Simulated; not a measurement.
# CdS (F-43m): calculation of the elastic constants

The task is a calculation of the elastic constants, for CdS (F-43m).

All numbers are computed with the Python package of the program. Level of theory: DFT LDA, plane waves, PAW.

**1. The structure**

The structure is cubic, space group F-43m (No. 216). The conventional cell has a = 5.833 Å, b = 5.833 Å, c = 5.833 Å, α = 90.00°, β = 90.00°, γ = 90.00°. Around Cd (site symmetry -43m) lie 4 S at 2.53 Å. S (site symmetry -43m) is surrounded by 4 Cd at 2.53 Å.

The script holds or builds the structure itself.

**2. Script**

cds.py

```python
# -*- coding: utf-8 -*-
from dataclasses import replace

import dft
import numpy as np


def main():
    cds = (
        dft.Lattice.fcc(5.833)
        .space_group(216)
        .atom("Cd", (0.0, 0.0, 0.0))
        .atom("S", (0.25, 0.25, 0.75))
        .primitive()
    )

    job = cds.calculation()
    job = job.functional("lda").pseudopotentials("paw")
    job = job.basis(16 * dft.Ha)
    job = job.occupations("Fixed").mixing("msr1", beta=0.1)
    job = job.scf(tolerance=1e-06, max_iterations=200, lower_state_search="off").kpoints(7, 7, 7)
    rest = job.relax(cell=True).run(threads=1, backend="cpu").lattice
    relaxed = dft.Crystal(lattice=dft.Lattice.of(rest.cell_ang))
    for site in rest.sites:
        relaxed = relaxed.atom(site.symbol, site.position_frac)
    job = replace(job, crystal=relaxed)
    print("relaxed volume {:.3f} A^3".format(abs(np.linalg.det(rest.cell_ang))))
    result = job.elastic(dft.ElasticMode.CLAMPED_ION).run(threads=1, backend="cpu")
    elastic = result.elastic

    print("C_ij (GPa), Voigt order xx yy zz yz xz xy")
    for row in elastic.c_gpa:
        print(" ".join(f"{value:8.1f}" for value in row))
    print("smallest eigenvalue of C:", round(elastic.stability.min_eigenvalue_gpa, 1), "GPa; tensor positive definite:", elastic.stability.min_eigenvalue_gpa > 0)
    if elastic.stability.min_eigenvalue_gpa > 0:
        m = elastic.moduli
        print(f"K = {m.k_hill_gpa:.1f}, G = {m.g_hill_gpa:.1f}, E = {m.youngs_gpa:.1f} GPa, Poisson ratio {m.poisson:.3f}, K/G = {m.k_hill_gpa / m.g_hill_gpa:.2f}")


if __name__ == "__main__":
    main()
```

**3. What the engine is handed**

The package turns the script's settings into the engine's input (first run):

```yaml
crystal:
  lattice:
    bravais: fcc
    a: 5.833
  space_group: 216
  atoms:
    - { symbol: Cd, position: [0.0, 0.0, 0.0] }
    - { symbol: S, position: [0.25, 0.25, 0.75] }
  reduce_to_primitive: true
basis:
  ecutwfc: 435.382179935808
kpoints:
  mp_grid:
    grid: [7, 7, 7]
hamiltonian:
  xc: lda
  pseudopotentials:
    kind: paw
scf:
  max_iter: 200
  convergence:
    dr2_threshold: 1.0e-06
  lower_state_search: "off"
  mixing:
    algorithm: msr1
    beta: 0.1
  occupations:
    method: fixed
relax:
  cell: {}
```

**4. Launch**

Command:

```
> python cds.py
```

Q: Predict the main results. Wanted: moves of the relaxation of run 1; energy gained in run 1; last largest force component of run 1; relaxed conventional cell of run 1; space group at the end of run 1; bulk modulus; shear modulus; least eigenvalue of C.

The runs gave:

```
                                                  quantity                                                                      value
                                             runs compared                                                                          2
                          moves of the relaxation of run 1                                                                          1
energy gained in run 1 (ahead of the last change of basis)                                                               7.8 meV/atom
                     last largest force component of run 1                                                                0.0000 eV/Å
                        relaxed conventional cell of run 1  a = 5.757 Å, b = 5.757 Å, c = 5.757 Å, α = 90.00°, β = 90.00°, γ = 90.00°
                           space group at the end of run 1                                                                      F-43m
                                       bulk modulus (Hill)                                                                   68.0 GPa
                                      shear modulus (Hill)                                                                   30.1 GPa
                                     least eigenvalue of C                                                                   20.5 GPa
```

In CPU time, run 2 (elastic constants) cost about 6.3 times as much as run 1 (relaxation). A measured lattice constant a of CdS is 5.825 Å (300 K; a printed reference work, monograph); the calculated 5.757 Å misses it by -1.2 %. That is the cell relaxed with LDA, without thermal expansion or zero-point motion. In run 1, over 1 move the cell shrank by 3.9 % in volume, and the space group stayed F-43m. C is positive definite: mechanically stable against homogeneous strain. The ratio K/G is 2.26, on the ductile side of Pugh's 1.75. What to keep in mind:
- A positive definite tensor excludes instabilities under uniform strain alone; phonons elsewhere in the zone can still be imaginary.
- These are clamped-ion constants: where atoms have free coordinates under strain, the relaxed-ion ones can be far smaller or negative, so this tensor doesn't settle whether the crystal is stable.
- The constants belong to the cell that was strained; where it wasn't relaxed first it may be under stress.

**Sources of the measured values.**

From a printed reference work, monograph, for a bulk crystal of CdS at 300 K: lattice constant a 5.825 Å.

Time and hardware: 3 timed runs behind this (inputs of 2 atoms) took 6 to 46 s of wall time each, on one thread of Intel Xeon Platinum 8259CL (Skylake/Cascade Lake). The hosts were shared, and the program was a development build.
